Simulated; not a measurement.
# SiF4 (silicon tetrafluoride) at r2SCAN/6-311+G(d,p)

Aim: the vertical electron affinity of SiF4 (silicon tetrafluoride) at r2SCAN/6-311+G**, from 2 runs. 

Program for the calculation: unnamed code.

19 further runs of the same task are left out: 2 that didn't finish, 17 set aside as unsound or not needed.

**What is known from experiment.**

The values below come from reference works and describe gaseous, tetrahedral SiF₄. The standard enthalpy of formation from the elements is −1615.0 ± 0.8 kJ/mol [1], and a second compilation gives −1614.95 ± 0.85 kJ/mol at 298.15 K [3], which is the same figure before rounding. An older value of −370 kcal/mol at 298.15 K [2] is less negative by some 16 kcal/mol, far outside those uncertainties, and is best set aside. For the Si–F bond length, 155.5 pm [7] stands beside an average of 1.561 ± 0.003 Å [8]. The usual value is close to 1.55 Å, which favours the shorter length and makes the longer one doubtful at the level of its stated uncertainty. The symmetric stretch ν₁ (A₁) is put at 800.8 cm⁻¹ [5] and 800 cm⁻¹ [6], and the antisymmetric stretch ν₃ (F₂) at 1029.6 [5], 1031 [4] and 1031.8 cm⁻¹ [6]. Of the bends, ν₂ (E) is given as 264.2 [5] and 268 cm⁻¹ [6], and ν₄ (F₂) as 388.7 [5], 389.4 [6] and 391 cm⁻¹ [4]. The widest disagreement among these frequencies is thus the 4 cm⁻¹ in ν₂, a mode that is forbidden in the infrared.

Photoelectron spectroscopy of the gas gives a Si 2p binding energy of 111.5 eV [9]. In soft X-ray absorption, Rydberg series converge to limits at 110.8 and 111.4 eV [11]; their separation of 0.6 eV matches the familiar spin–orbit splitting of Si 2p, so that they probably mark the 2p₃/₂ and 2p₁/₂ thresholds. Whether the photoelectron value is read as the 2p₃/₂ line or as the statistically weighted mean of the doublet, it lies about half an electronvolt or more above the corresponding energy from the series limits. It is the better guide to the absolute energy, because a series limit depends on the assignment and extrapolation of the series, whereas the splitting is less affected. The average dipole polarizability of the ground state is 5.45 × 10⁻²⁴ cm³ [10]. This is well above the purely electronic polarizability, roughly 3.3 × 10⁻²⁴ cm³, and the excess probably reflects the vibrational contribution of the strongly polar F₂ modes. A calculation with fixed nuclei omits that contribution and would fall far below the tabulated value.

Sources

[1] a printed reference work, on standard thermodynamic data of inorganic substances
[2] a printed reference work, on heats and free energies of formation of inorganic compounds
[3] a printed reference work, on standard thermochemical values of elements and compounds
[4] a printed reference work, on vibrational frequencies and rotational constants of small molecules
[5] a printed reference work, on vibrational frequencies of tetrahedral halogeno compounds
[6] a printed reference work, on vibrational frequencies of small polyatomic molecules
[7] a printed reference work, on bonding and geometry of period 3 fluorides
[8] a printed reference work, on bond lengths and angles of inorganic molecules
[9] a printed reference work, on core-level binding energies from photoelectron spectroscopy
[10] a printed reference work, on average electric dipole polarizabilities of molecules
[11] a printed reference work, on synchrotron absorption and photoionization spectroscopy of molecules

The runs below aren't set against these values.

### Step 1. Starting point

SiF4 has 5 atoms, charge 0, and is taken as a singlet. SMILES: `F[Si](F)(F)F`. The coordinates come from a PBE0-D4/def2-TZVP relaxation.

Bond lengths: F1–Si2 1.562 Å, Si2–F3 1.562 Å, Si2–F4 1.562 Å, Si2–F5 1.562 Å. Angles: F1–Si2–F3 109.5°, F1–Si2–F4 109.5°, F1–Si2–F5 109.5°, F3–Si2–F4 109.5°, F3–Si2–F5 109.5°, F4–Si2–F5 109.5°.

### Step 2. A single-point energy at r2SCAN/6-311+G(d,p)

run.yaml reads:

```yaml
crystal:
  periodic: [false, false, false]
  atoms:
    - symbol: F
      position_ang: [0.143200, -0.791930, 1.338460]
    - symbol: Si
      position_ang: [0.000000, -0.000000, -0.000000]
    - symbol: F
      position_ang: [-1.047100, 1.144420, 0.181750]
    - symbol: F
      position_ang: [-0.477230, -0.967810, -1.129040]
    - symbol: F
      position_ang: [1.381130, 0.615320, -0.391170]
basis:
  gaussian:
    orbitals: 6-311+G_st__st_-spherical.json
output: {orbitals: {seedname: orbitals}}
accuracy: high
hamiltonian:
  xc: r2scan
```

The basis set 6-311+G** is read from a file made from the Basis Set Exchange's data (not shown).

On the command line:

```sh
dft run run.yaml --threads 1 --pin off --max-ram 3480MiB --events-out events.jsonl --progress --plain --runs-dir runs
```

The program printed:

```text
Warning: RAYON_NUM_THREADS=1 ignored (pool sized by the plan → 1); use --threads N
Functional definition: r2SCAN
  name "r2SCAN"
  parameter k0 = 0.174
  parameter k1 = 0.065
  parameter a1 = 4.9479
  exchange = r2scan_x(k0 = k0, k1 = k1, a1 = a1)
  correlation = r2scan_c
2151 factors; integrals over basis functions are off by at most 1.8e-8 eV
mean field evaluation 1: about -18745.0236 eV, gradient 6.5e1 eV
mean field evaluation 2: about -18735.9114 eV, gradient 1.1e2 eV
mean field evaluation 4: about -18750.4141 eV, gradient 7.1e-1 eV
mean field evaluation 8: about -18750.4132 eV, gradient 1.7e-2 eV
mean field evaluation 16: about -18750.4132 eV, gradient 6.3e-8 eV
mean field -18750.41315202 eV, -689.0649738503 hartree, gradient 5.8e-9 eV, S^2 0.000000; 0 other end points of the search recorded, 0 dependent functions left out
reference -18750.41315406 eV, -689.0649739252 hartree; 25, 25 occupied and 93, 93 virtual orbitals, 2151 factors
Total energy: -18750.41315406 eV, -689.0649739252 hartree
```

Wall time 11 s (1 thread of Arm Neoverse V2, shared host); peak memory 0.36 GiB.

### Step 3. The doublet anion, same level

run.yaml reads:

```yaml
crystal:
  periodic: [false, false, false]
  atoms:
    - {symbol: F, position_ang: [0.143200, -0.791930, 1.338460]}
    - {symbol: Si, position_ang: [0.000000, -0.000000, -0.000000]}
    - {symbol: F, position_ang: [-1.047100, 1.144420, 0.181750]}
    - {symbol: F, position_ang: [-0.477230, -0.967810, -1.129040]}
    - {symbol: F, position_ang: [1.381130, 0.615320, -0.391170]}
basis:
  gaussian: {orbitals: 6-311+G_st__st_-spherical.json}
total_charge: -1
magnetization: {spin_polarized: true, initial_magnetization: 1}
hamiltonian: {xc: r2scan}
accuracy: high
output: {orbitals: {seedname: orbitals}}
```

The basis set 6-311+G** is read from a file made from the Basis Set Exchange's data (not shown).

On the command line:

```sh
dft run run.yaml --threads 1 --pin off --max-ram 3480MiB --events-out events.jsonl --progress --plain --runs-dir runs
```

The program printed:

```text
Warning: RAYON_NUM_THREADS=1 ignored (pool sized by the plan → 1); use --threads N
Functional definition: r2SCAN
  name "r2SCAN"
  parameter k0 = 0.174
  parameter k1 = 0.065
  parameter a1 = 4.9479
  exchange = r2scan_x(k0 = k0, k1 = k1, a1 = a1)
  correlation = r2scan_c
2151 factors; integrals over basis functions are off by at most 1.8e-8 eV
mean field evaluation 1: about -18748.8182 eV, gradient 1.5e1 eV
mean field evaluation 2: about -18748.2816 eV, gradient 2.2e1 eV
mean field evaluation 4: about -18749.5841 eV, gradient 3.6e-1 eV
mean field evaluation 8: about -18749.5838 eV, gradient 1.7e-2 eV
mean field evaluation 16: about -18749.5838 eV, gradient 4.5e-6 eV
mean field evaluation 32: about -18748.9246 eV, gradient 4.1e-1 eV
mean field evaluation 64: about -18748.9302 eV, gradient 2.6e0 eV
mean field -18749.58378882 eV, -689.0344953147 hartree, gradient 3.3e-8 eV, S^2 0.750368; 8 other end points of the search recorded, 0 dependent functions left out
reference -18749.58379980 eV, -689.0344957184 hartree; 26, 25 occupied and 92, 93 virtual orbitals, 2151 factors
Total energy: -18749.58379980 eV, -689.0344957184 hartree
```

Run time: 3.7 min. Hardware: 1 thread of Arm Neoverse V2, shared host; peak memory 0.57 GiB.

### Step 4. Results

Level: r2SCAN/6-311+G**.

```
                                         quantity          value
                       singlet SiF4: total energy  -689.06497 Eh
                        singlet SiF4: HOMO energy      -11.35 eV
                        singlet SiF4: LUMO energy       -0.72 eV
                      singlet SiF4: HOMO–LUMO gap       10.63 eV
                      doublet anion: total energy  -689.03450 Eh
doublet anion: HOMO energy (highest over α and β)        2.44 eV
 doublet anion: LUMO energy (lowest over α and β)        3.15 eV
                              doublet anion: ⟨S²⟩          0.750
vertical electron affinity (to the doublet anion)      -0.829 eV
```

In words: The anion lies 0.83 eV (80.0 kJ/mol) above the neutral: the electron isn't bound at this level, and such a value depends on the basis. The HOMO (doublet anion) lies at positive energy, 2.44 eV, as semi-local functionals often give for anions; only total energies tell whether the electron is bound.
